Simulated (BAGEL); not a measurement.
# InCl (SMILES [Cl][In]): a chain of runs

We compute the energy (HF/ANO-RCC-MB), then a single-point energy (HF/ANO-RCC-VDZ), then the energy (HF/ANO-RCC-VDZP), then a single-point energy (HF/ANO-RCC-VTZP), then a single-point energy (HF/ANO-RCC-VQZP) of InCl. 

The calculation is run with BAGEL 1.2.2.

5 further runs of the same task are left out: 5 set aside as unsound or not needed.

**What is known from experiment.**

These values, all taken from reference works, describe free InCl in the gas phase, not solid indium(I) chloride. In the ¹Σ ground state the bond length is 2.4012 Å [4]. Microwave spectroscopy gives Bₑ = 0.1090580 cm⁻¹ for ¹¹⁵In³⁵Cl in the X ¹Σ⁺ state [3], which corresponds to the same bond length. The harmonic wavenumber ωₑ of that state, from electronic band spectra, is 317.4 cm⁻¹ [3], to be compared with a computed harmonic value. In the excited A ³Π₀⁺ state the bond is shorter and stiffer: band spectra give rₑ = 2.333 Å, Bₑ = 0.1155 cm⁻¹ and ωₑ = 340.3 cm⁻¹ [3].

The dissociation energy D₀ of ¹¹⁵In³⁵Cl is given as 428 kJ/mol [1] and, from thermochemical data with spectroscopic evidence, as 4.44 eV [3], which is the same energy in other units. Another compilation gives 435 kJ/mol for the bond strength [2]. The difference of 7 kJ/mol is smaller than the effect of spin-orbit coupling, which lowers the separated atoms, chiefly indium, more than the molecule. A calculation that omits it overestimates the dissociation energy by roughly 20 kJ/mol (0.2 eV), before any other error.

The first ionisation energy is listed as 9.51 eV, a value that its source marks as less certain [6], while photoelectron spectroscopy gives a vertical value of 9.75 eV [3]. The latter is the one to set beside an energy difference computed at the geometry of the neutral molecule. In the ultraviolet, molecular absorption spectrometry uses a wavelength of 267.2 nm [5].

Microwave spectroscopy gives nuclear quadrupole coupling constants e²Qq of −657 MHz at indium and −13.7 MHz at chlorine [7]. A second compilation lists 657.48 MHz for ¹¹⁵In [8], which matches the microwave result in magnitude but not in sign, and is best read as a magnitude. The chlorine coupling is far weaker than in a free chlorine atom, as expected for a strongly ionic bond.

Sources

[1] a printed reference work, on Group 13 diatomic hydrides and halides
[2] a printed reference work, on melting points, boiling points and bond dissociation energies
[3] a printed reference work, on spectroscopic constants of diatomic indium halides
[4] a printed reference work, on bond properties of heteronuclear diatomic molecules
[5] a printed reference work, on molecular absorption spectrometry of diatomic metal halides
[6] a printed reference work, on gas-phase ionization energies and ion thermochemistry of chlorine compounds
[7] a printed reference work, on nuclear quadrupole coupling in group III compounds
[8] a printed reference work, on nuclear quadrupole resonance data for metal compounds

This is context; the session makes no direct comparison.

**1. The molecule**

The species is InCl (2 atoms), meant as a singlet with charge 0. As SMILES, `[Cl][In]`. Geometry: a GFN2-xTB relaxation, a rough one for these elements and not checked as a minimum.

Bond lengths: Cl1–In2 2.386 Å.

**2. The energy at HF/ANO-RCC-MB (DKH2, density fitting with AutoAux, property dipole) (run 1)**

calc.json

```json
{ "bagel" : [

{
  "title" : "molecule",
  "basis" : "ano-rcc-mb.json",
  "df_basis" : "ano-rcc-mb-autoaux.json",
  "angstrom" : true,
  "dkh" : true,
  "geometry" : [
    { "atom" : "Cl", "xyz" : [    0.000000,    0.000000,    0.000000 ] },
    { "atom" : "In", "xyz" : [    0.000000,    0.000000,    2.385660 ] }
  ]
},
{
  "title" : "hf",
  "multipole" : 2
},
{
  "title" : "print",
  "file" : "orbitals.molden",
  "orbitals" : true
}

]}
```

The basis set ANO-RCC-MB is read from a file made from the Basis Set Exchange's data (not shown).

Launch:

```
BAGEL_NUM_THREADS=1 BAGEL calc.json > calc.out
```

Output:

```text
* using 1 threads per process

  ===============================================================
  ===============================================================

  *** Geometry ***

  { "atom" : "Cl", "xyz" : [      0.000000,      0.000000,      0.000000 ] },
  { "atom" : "In", "xyz" : [      0.000000,      0.000000,      4.508244 ] },

  Number of auxiliary basis functions:      576

  Since a DF basis is specified, we compute 2- and 3-index integrals:
    o Being stored without compression. Storage requirement is 0.006 GB

  Number of basis functions:       36
  Number of electrons      :       66

    * METHOD: MOLECULE                             0.27

  *** RHF ***

  === Nuclear Repulsion ===
   184.7726065274

      * DIIS with orbital gradients will be used.

  === RHF iteration (ano-rcc-mb.json) ===
      0      -6338.03346884          0.00468932           0.04
      1      -6338.05760614          0.00066318           0.04
      2      -6338.05790081          0.00018551           0.04
      3      -6338.05795436          0.00005091           0.04
      4      -6338.05795823          0.00000735           0.04
      5      -6338.05795829          0.00000114           0.04
      6      -6338.05795829          0.00000013           0.04
      7      -6338.05795829          0.00000001           0.04
    * SCF iteration converged.

    * Permanent dipole moment:
           (   -0.000000,    -0.000000,    -1.441704) a.u.

    * Permanent second moment (around the center of charge):
          Qxx   -26.143646
          Qxy     0.000000
          Qyy   -26.143646
          Qxz     0.000000
          Qyz     0.000000
          Qzz   -36.032386

    * METHOD: HF                                   0.60

    * METHOD: PRINT                                0.00

  ===============================================================
```

Run time: 1 s. Hardware: 1 thread of Arm Neoverse V2, shared host; peak memory 0.085 GiB.

**3. The energy at HF/ANO-RCC-VDZ (DKH2, density fitting with AutoAux, property dipole) (run 2)**

input.json

```json
{ "bagel" : [

{
  "title" : "molecule",
  "basis" : "ano-rcc-vdz.json",
  "df_basis" : "ano-rcc-vdz-autoaux.json",
  "angstrom" : "true",
  "dkh" : "true",
  "geometry" : [
    { "atom" : "Cl", "xyz" : [    0.000000,    0.000000,    0.000000 ] },
    { "atom" : "In", "xyz" : [    0.000000,    0.000000,    2.385660 ] }
  ]
},
{ "title" : "hf", "multipole" : 2 },
{ "title" : "print", "file" : "orbitals.molden", "orbitals" : "true" }

]}
```

The basis set ANO-RCC-VDZ is read from a file made from the Basis Set Exchange's data (not shown).

Launch:

```
BAGEL_NUM_THREADS=1 BAGEL input.json > input.out
```

Output:

```text
* using 1 threads per process

  ===============================================================
  ===============================================================

  *** Geometry ***

  { "atom" : "Cl", "xyz" : [      0.000000,      0.000000,      0.000000 ] },
  { "atom" : "In", "xyz" : [      0.000000,      0.000000,      4.508244 ] },

  Number of auxiliary basis functions:      576

  Since a DF basis is specified, we compute 2- and 3-index integrals:
    o Being stored without compression. Storage requirement is 0.009 GB

  Number of basis functions:       44
  Number of electrons      :       66

    * METHOD: MOLECULE                             0.28

  *** RHF ***

  === Nuclear Repulsion ===
   184.7726065274

      * DIIS with orbital gradients will be used.

  === RHF iteration (ano-rcc-vdz.json) ===
      0      -6338.02745391          0.01199180           0.05
      1      -6338.06449774          0.00567321           0.05
      2      -6338.07327802          0.00048548           0.04
      3      -6338.07343299          0.00011618           0.04
      4      -6338.07344738          0.00002582           0.04
      5      -6338.07344815          0.00000485           0.04
      6      -6338.07344818          0.00000075           0.04
      7      -6338.07344818          0.00000014           0.04
      8      -6338.07344818          0.00000005           0.04
      9      -6338.07344818          0.00000000           0.04
    * SCF iteration converged.

    * Permanent dipole moment:
           (   -0.000000,     0.000000,    -1.856869) a.u.

    * Permanent second moment (around the center of charge):
          Qxx   -26.305008
          Qxy     0.000000
          Qyy   -26.305008
          Qxz    -0.000000
          Qyz     0.000000
          Qzz   -36.837691

    * METHOD: HF                                   0.80

    * METHOD: PRINT                                0.00

  ===============================================================
```

It took 1.2 s on 1 thread of Arm Neoverse V2, shared host; peak memory 0.089 GiB.

Runs 3 to 4 aren't shown in full; the table further down has their settings and results.

**4. The energy at HF/ANO-RCC-VQZP (DKH2, density fitting with AutoAux, property dipole) (run 5)**

hf.json

```json
{ "bagel": [

{
  "title": "molecule",
  "basis": "ano-rcc-vqzp.json",
  "df_basis": "ano-rcc-vqzp-autoaux.json",
  "angstrom": true,
  "dkh": true,
  "geometry": [
    { "atom": "Cl", "xyz": [       0.000000,       0.000000,       0.000000 ] },
    { "atom": "In", "xyz": [       0.000000,       0.000000,       2.385660 ] }
  ]
},

{ "title": "hf", "multipole": 2 },

{ "title": "print", "file": "orbitals.molden", "orbitals": true }

]}
```

The basis set ANO-RCC-VQZP is read from a file made from the Basis Set Exchange's data (not shown).

Launch:

```
BAGEL_NUM_THREADS=1 BAGEL hf.json > hf.out
```

Output:

```text
* using 1 threads per process

  ===============================================================
  ===============================================================

  *** Geometry ***

  { "atom" : "Cl", "xyz" : [      0.000000,      0.000000,      0.000000 ] },
  { "atom" : "In", "xyz" : [      0.000000,      0.000000,      4.508244 ] },

  Number of auxiliary basis functions:      984

  Since a DF basis is specified, we compute 2- and 3-index integrals:
    o Being stored without compression. Storage requirement is 0.182 GB

  Number of basis functions:      152
  Number of electrons      :       66

    * METHOD: MOLECULE                             1.70

  *** RHF ***

  === Nuclear Repulsion ===
   184.7726065274

      * DIIS with orbital gradients will be used.

  === RHF iteration (ano-rcc-vqzp.json) ===
      0      -6337.99864972          0.01068511           0.51
      1      -6338.07942845          0.00516518           0.51
      2      -6338.10216598          0.00056942           0.51
      3      -6338.10290320          0.00023807           0.51
      4      -6338.10301946          0.00006140           0.52
      5      -6338.10304261          0.00001683           0.52
      6      -6338.10304464          0.00000593           0.52
      7      -6338.10304484          0.00000251           0.52
      8      -6338.10304486          0.00000102           0.52
      9      -6338.10304486          0.00000039           0.52
     10      -6338.10304486          0.00000013           0.52
     11      -6338.10304486          0.00000004           0.52
     12      -6338.10304486          0.00000002           0.52
     13      -6338.10304486          0.00000001           0.53
    * SCF iteration converged.

    * Permanent dipole moment:
           (   -0.000000,    -0.000000,    -1.294101) a.u.

    * Permanent second moment (around the center of charge):
          Qxx   -26.286740
          Qxy     0.000000
          Qyy   -26.286740
          Qxz    -0.000000
          Qyz    -0.000000
          Qzz   -33.500544

    * METHOD: HF                                   9.46

    * METHOD: PRINT                                0.04

  ===============================================================
```

Run time: 11 s. Hardware: 1 thread of Arm Neoverse V2, shared host; peak memory 0.43 GiB.

**5. The series**

```csv
run,level,energy (Eh),dipole moment (D),HOMO energy (eV),LUMO energy (eV),wall time
1,"HF/ANO-RCC-MB (DKH2, density fitting with AutoAux, property dipole)",-6338.057958,3.66,-9.02,0.77,1 s
2,"HF/ANO-RCC-VDZ (DKH2, density fitting with AutoAux, property dipole)",-6338.073448,4.72,-9.33,0.46,1.2 s
3,"HF/ANO-RCC-VDZP (DKH2, density fitting with AutoAux, property dipole)",-6338.091708,3.77,-9.23,0.67,2.9 s
4,"HF/ANO-RCC-VTZP (DKH2, density fitting with AutoAux, property dipole)",-6338.101464,3.36,-9.19,0.57,6 s
5,"HF/ANO-RCC-VQZP (DKH2, density fitting with AutoAux, property dipole)",-6338.103045,3.29,-9.18,0.51,11 s
```

Convergence of the total energy of singlet InCl with the basis set, against the last point:

| basis set | from the last (mEh) | wall time |
| --- | --- | --- |
| ANO-RCC-MB | +45.087 | 1 s |
| ANO-RCC-VDZ | +29.597 | 1.2 s |
| ANO-RCC-VDZP | +11.337 | 2.9 s |
| ANO-RCC-VTZP | +1.581 | 6 s |
| ANO-RCC-VQZP | +0.000 | 11 s |

Convergence of the dipole moment of singlet InCl with the basis set, against the last point:

```csv
basis set,from the last (D),wall time
ANO-RCC-MB,+0.3752,1 s
ANO-RCC-VDZ,+1.4304,1.2 s
ANO-RCC-VDZP,+0.4769,2.9 s
ANO-RCC-VTZP,+0.0688,6 s
ANO-RCC-VQZP,+0.0000,11 s
```

**6. Summary of results**

| quantity | value |
| --- | --- |
| run 5, HF/ANO-RCC-VQZP: total energy | -6338.10304 Eh |
| run 5, HF/ANO-RCC-VQZP: dipole moment | 3.29 D |
| run 5, HF/ANO-RCC-VQZP: HOMO energy | -9.18 eV |
| run 5, HF/ANO-RCC-VQZP: LUMO energy | 0.51 eV |
| run 5, HF/ANO-RCC-VQZP: HOMO–LUMO gap | 9.69 eV |

In words: For the total energy of singlet InCl to stay within 10 mEh of the last point, ANO-RCC-VTZP is the first point of the series from which all later ones do (6 s against 11 s). For the total energy of singlet InCl to stay within 2 mEh of the last point, ANO-RCC-VTZP is the first point of the series from which all later ones do (6 s against 11 s). For the dipole moment of singlet InCl to stay within 0.1 D of the last point, ANO-RCC-VTZP is the first point of the series from which all later ones do (6 s against 11 s). The dipole moment (its size) runs from 3.29 D (HF/ANO-RCC-VQZP) to 4.72 D (HF/ANO-RCC-VDZ). The HOMO–LUMO gap runs from 9.69 eV (HF/ANO-RCC-VQZP) to 9.91 eV (HF/ANO-RCC-VDZP). In run 1 the basis is minimal, so the values are rough. All runs together took 23 s, the longest 11 s.
